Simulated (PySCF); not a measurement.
**S2O (Disulfur monoxide): levels of theory compared**

Aim: a comparison of 4 runs (BCCD(T)/STO-3G, CCSDT(Q)/STO-3G, CCSDTQ/STO-3G, QCISD(T)/STO-3G) of S2O (Disulfur monoxide). Input form: a Python script.

Program for the calculation: PySCF 2.14.0.

17 further runs of the same task are left out: 8 that didn't finish, 9 set aside as unsound or not needed.

**Experimental background.**

The species is the bent gas-phase molecule with the atom order S–S–O; all the values are compiled ones from reference works. Its geometry comes from infrared and microwave spectroscopy and is given under several definitions of structure, which treat zero-point vibration differently and so need not coincide. The S–O distance is 1.45621 ± 0.00013 Å as the equilibrium value r_e, 1.4554 ± 0.0003 Å in the mass-dependent structure r_m^ρ, 1.4586 ± 0.0019 Å in the substitution structure r_s and 1.457 ± 0.015 Å in the effective structure r_0 [4]. These span about 0.003 Å, and the gap of 0.0008 Å between r_e and r_m^ρ exceeds their combined uncertainties. For comparison with a computed energy minimum, r_e is the appropriate S–O distance, since the other three are not defined at the minimum. The S–S distance is 1.8840 ± 0.0002 Å (r_m^ρ), 1.8852 ± 0.0022 Å (r_s) and 1.887 ± 0.012 Å (r_0) [4], three values that agree within their uncertainties. Of these, r_m^ρ is designed to approximate the equilibrium distance most closely, but the S–O results show that it can depart from r_e by more than its quoted error. The S–S–O angle depends little on the definition: it is 117.876 ± 0.004° at equilibrium, 117.89 ± 0.01° for r_m^ρ, 117.91 ± 0.17° for r_s and 118.01 ± 0.43° for r_0 [4], while another compilation gives an r_0 angle of 118° [3].

The rotational constants from rotational spectroscopy, in the A-reduction, are A = 41915.44 MHz, B = 5059.1 MHz and C = 4507.16 MHz [6]. A second compilation lists A₀ = 1.398 cm⁻¹, B₀ = 0.169 cm⁻¹ and C₀ = 0.150 cm⁻¹ for the ground vibrational level [3], and the two sets agree after conversion of units, to the digits given. With B and C close together and A much larger, the molecule is a near-prolate asymmetric top. The total electric dipole moment is 1.47 D [5]. The first ionisation energy of the SSO isomer is 10.584 ± 0.005 eV [2]. The enthalpy of formation of the ideal gas from the elements at 0 K is −12.75 ± 0.25 kcal/mol [1]. This enthalpy includes the molecule's zero-point energy, roughly 3 kcal/mol, which has to be added to a static electronic energy, with the corresponding terms for the elements, before the two are compared.

Sources

[1] a printed reference work, on enthalpies of formation of small gas molecules
[2] a printed reference work, on ionisation energies of gas-phase atoms and small molecules
[3] a printed reference work, on rotational constants and geometry of small molecules
[4] a printed reference work, on Structures of small inorganic molecules from spectroscopy
[5] a printed reference work, on electric dipole moments of small molecules
[6] a printed reference work, on rotational and centrifugal distortion constants of asymmetric rotors

This is context; the session makes no direct comparison.

**1. Starting point**

S2O: 3 atoms, total charge 0, spin state singlet. SMILES: `O=S=S`. Geometry: relaxed at GFN2-xTB.

Bond lengths: O1–S2 1.448 Å, S2–S3 1.909 Å. Angles: O1–S2–S3 114.6°.

**2. A single-point energy at BCCD(T)/STO-3G (run 1)**

File job.py:

```python
from pyscf import gto, cc
from pyscf.cc.bccd import bccd_kernel_

mol = gto.Mole()
mol.atom = '''
O      0.815171     2.259205     0.912964
S      1.057245    -0.397712     0.301033
S     -1.872397    -1.861494    -1.213998
'''
mol.verbose = 3
mol.charge = 0
mol.max_memory = 1860
mol.unit = 'bohr'
mol.basis = 'sto-3g'
mol.build()

mf = mol.RHF()
mf.conv_tol = 1e-10
mf.kernel()
if not mf.converged:
    mf = mf.newton().run(mf.mo_coeff, mf.mo_occ)

mycc = cc.CCSD(mf, frozen=11).run()
mycc = bccd_kernel_(mycc, diis=True)
e_t = mycc.ccsd_t()
e_tot = mycc.e_tot + e_t
print('E(%s) = %.9f' % ('BCCD(T)', e_tot))
```

Run with:

```
OMP_NUM_THREADS=1 python job.py
```

What it wrote:

```text
converged SCF energy = -860.00581467181
E(CCSD) = -860.1742075396654  E_corr = -0.1683928678552502
BCCD loop starts.

[... 28 lines left out ...]
CCSD converged
[... 25 lines left out ...]
CCSD converged
[... 25 lines left out ...]
CCSD converged
[... 23 lines left out ...]
CCSD converged
[... 3 lines left out ...]
******** <class 'pyscf.cc.ccsd.CCSD'> ********
CC2 = 0
CCSD nocc = 9, nmo = 12
frozen orbitals 11
max_cycle = 50
direct = 0
conv_tol = 1e-07
conv_tol_normt = 1e-05
diis_space = 6
diis_start_cycle = 0
diis_start_energy_diff = 1e+09
Init E_corr(CCSD) = -0.181405888279819
cycle = 1  E_corr(CCSD) = -0.181401628516959  dE = 4.25976286e-06  norm(t1,t2) = 6.96029e-05
cycle = 2  E_corr(CCSD) = -0.181405960436629  dE = -4.33191967e-06  norm(t1,t2) = 3.67148e-05
cycle = 3  E_corr(CCSD) = -0.181404128433296  dE = 1.83200333e-06  norm(t1,t2) = 2.67836e-05
cycle = 4  E_corr(CCSD) = -0.18140415134234  dE = -2.29090447e-08  norm(t1,t2) = 1.26421e-06
CCSD converged
E(CCSD) = -860.1725958227944  E_corr = -0.1814041513423403
BCC iter:    4  E:    -860.172595822794  dE:   -1.270e-06  |t1|:    8.825e-07
CCSD(T) correction = -0.0168911612635841
E(BCCD(T)) = -860.189486984
```

It took 0.9 s on 1 thread of Arm Neoverse V2, shared host; peak memory 0.12 GiB.

**3. A single-point energy at CCSDT(Q)/STO-3G (run 2)**

File input.py:

```python
from pyscf import gto, cc

molecule = gto.M(
    atom='O 0.431370 1.195520 0.483120; S 0.559470 -0.210460 0.159300; S -0.990830 -0.985060 -0.642420',
    max_memory=1860,
    basis='sto-3g',
    verbose=3,
)

myscf = molecule.RHF()
myscf.conv_tol = 1e-10
myscf.kernel()
if not myscf.converged:
    myscf = myscf.newton().run(myscf.mo_coeff, myscf.mo_occ)

mycc = cc.CCSDT(myscf, frozen=11)
mycc.kernel()
e_bracket, e_q = mycc.ccsdt_q()
e_final = mycc.e_tot + e_q
print('E = %.10f Eh' % e_final)
```

Run with:

```
OMP_NUM_THREADS=1 python input.py
```

What it wrote:

```text
converged SCF energy = -860.00581471011
_make_eris_incore_RCCSDT

WARN: A large `blksize` is being used, which may cause large memory consumption
      for storing contraction intermediates. If memory is sufficient, consider using
      `pyscf.cc.rccsdt_highm.RCCSDT` instead.

RCCSDT converged
E(RCCSDT) = -860.1907498973449   E_corr = -0.184935187234514
E_corr(same-spin) = -0.0317270367067619
E_corr(oppo-spin) = -0.153208150527752
_make_eris_incore_RCCSDT
E = -860.1919825834 Eh
```

Wall time 2.2 s (1 thread of Arm Neoverse V2, shared host); peak memory 0.12 GiB.

**4. A single-point energy at CCSDTQ/STO-3G (run 3)**

File run.py:

```python
from pyscf import gto, cc

mol = gto.Mole()
mol.atom = 'O 0.431370 1.195520 0.483120; S 0.559470 -0.210460 0.159300; S -0.990830 -0.985060 -0.642420'
mol.charge = 0
mol.basis = 'sto-3g'
mol.verbose = 4
mol.max_memory = 1860
mol.build()

calc0 = mol.RHF()
calc0.conv_tol = 1e-10
calc0.kernel()
if not calc0.converged:
    calc0 = calc0.newton().run(calc0.mo_coeff, calc0.mo_occ)

mycc = cc.CCSDTQ(calc0, frozen=11)
mycc.kernel()
energy = mycc.e_tot
print('E(%s) = %.9f' % ('CCSDTQ', energy))
```

Run with:

```
OMP_NUM_THREADS=1 python run.py
```

What it wrote:

```text
PySCF version 2.14.0

[INPUT] num. atoms = 3
[INPUT] num. electrons = 40
[INPUT] charge = 0
[INPUT] spin (= nelec alpha-beta = 2S) = 0
[INPUT] symmetry False subgroup None
[INPUT] Mole.unit = angstrom
[INPUT] Symbol           X                Y                Z      unit          X                Y                Z       unit  Magmom
[INPUT]  1 O      0.431370000000   1.195520000000   0.483120000000 AA    0.815171158354   2.259205376440   0.912964485300 Bohr   0.0
[INPUT]  2 S      0.559470000000  -0.210460000000   0.159300000000 AA    1.057245074910  -0.397711760176   0.301033371643 Bohr   0.0
[INPUT]  3 S     -0.990830000000  -0.985060000000  -0.642420000000 AA   -1.872397336003  -1.861493616264  -1.213997856943 Bohr   0.0

nuclear repulsion = 141.589658092164
number of shells = 13
number of NR pGTOs = 69
number of NR cGTOs = 23
basis = sto-3g
ecp = {}

[... 43 lines left out ...]
converged SCF energy = -860.00581471011
[... 24 lines left out ...]
Init t2, MP2 energy = -860.166986438885  E_corr(MP2) -0.161171728775
[... 24 lines left out ...]
RCCSDTQ converged
[... 3 lines left out ...]
E(CCSDTQ) = -860.191685593
```

It took 8.7 s on 1 thread of Arm Neoverse V2, shared host; peak memory 0.13 GiB.

**5. A single-point energy at QCISD(T)/STO-3G (run 4)**

File mol.xyz:

```xyz
3

O      0.431370     1.195520     0.483120
S      0.559470    -0.210460     0.159300
S     -0.990830    -0.985060    -0.642420
```

File input.py:

```python
from pyscf import gto, cc

mol = gto.M(
    atom='mol.xyz',
    basis='sto-3g',
    max_memory=1860,
    verbose=3,
    spin=0,
)

mf = mol.RHF()
mf.conv_tol = 1e-10
mf.kernel()
if not mf.converged:
    mf = mf.newton().run(mf.mo_coeff, mf.mo_occ)

mycc = cc.QCISD(mf, frozen=11)
mycc.kernel()
e_t = mycc.qcisd_t()
e_tot = mycc.e_tot + e_t
print('Final energy', e_tot)
```

Run with:

```
OMP_NUM_THREADS=1 python input.py
```

What it wrote:

```text
converged SCF energy = -860.00581471011
E(QCISD) = -860.1775595173732  E_corr = -0.1717448072628238
QCISD(T) correction = -0.0134585796930542
Final energy -860.1910180970663
```

Run time: 0.62 s. Hardware: 1 thread of Arm Neoverse V2, shared host; peak memory 0.12 GiB.

**6. The series**

| run | level | energy (Eh) | correlation energy (mEh) | wall time |
| --- | --- | --- | --- | --- |
| 1 | BCCD(T)/STO-3G | -860.189487 | -183.7 | 0.9 s |
| 2 | CCSDT(Q)/STO-3G | -860.191983 | -186.2 | 2.2 s |
| 3 | CCSDTQ/STO-3G | -860.191686 | -185.9 | 8.7 s |
| 4 | QCISD(T)/STO-3G | -860.191018 | -185.2 | 0.62 s |

**7. Summary of results**

| quantity | value |
| --- | --- |
| run 4: total energy | -860.19102 Eh |
| run 4: dipole moment (Hartree–Fock density) | 1.57 D |
| run 4: HOMO energy (Hartree–Fock orbitals) | -5.91 eV |
| run 4: LUMO energy (Hartree–Fock orbitals) | 3.42 eV |
| run 4: HOMO–LUMO gap (Hartree–Fock orbitals) | 9.33 eV |
| run 4: correlation energy (11 core orbitals frozen) | -185.2 mEh |
| run 4: (T) correction | -13.46 mEh |
| run 4: T1 diagnostic | 0.037 |

In run 4 the T1 diagnostic is large, so a single reference may not serve. In runs 1, 2, 3, 4 the basis is minimal, so the values are rough. All runs together took 12 s, the longest 8.7 s.
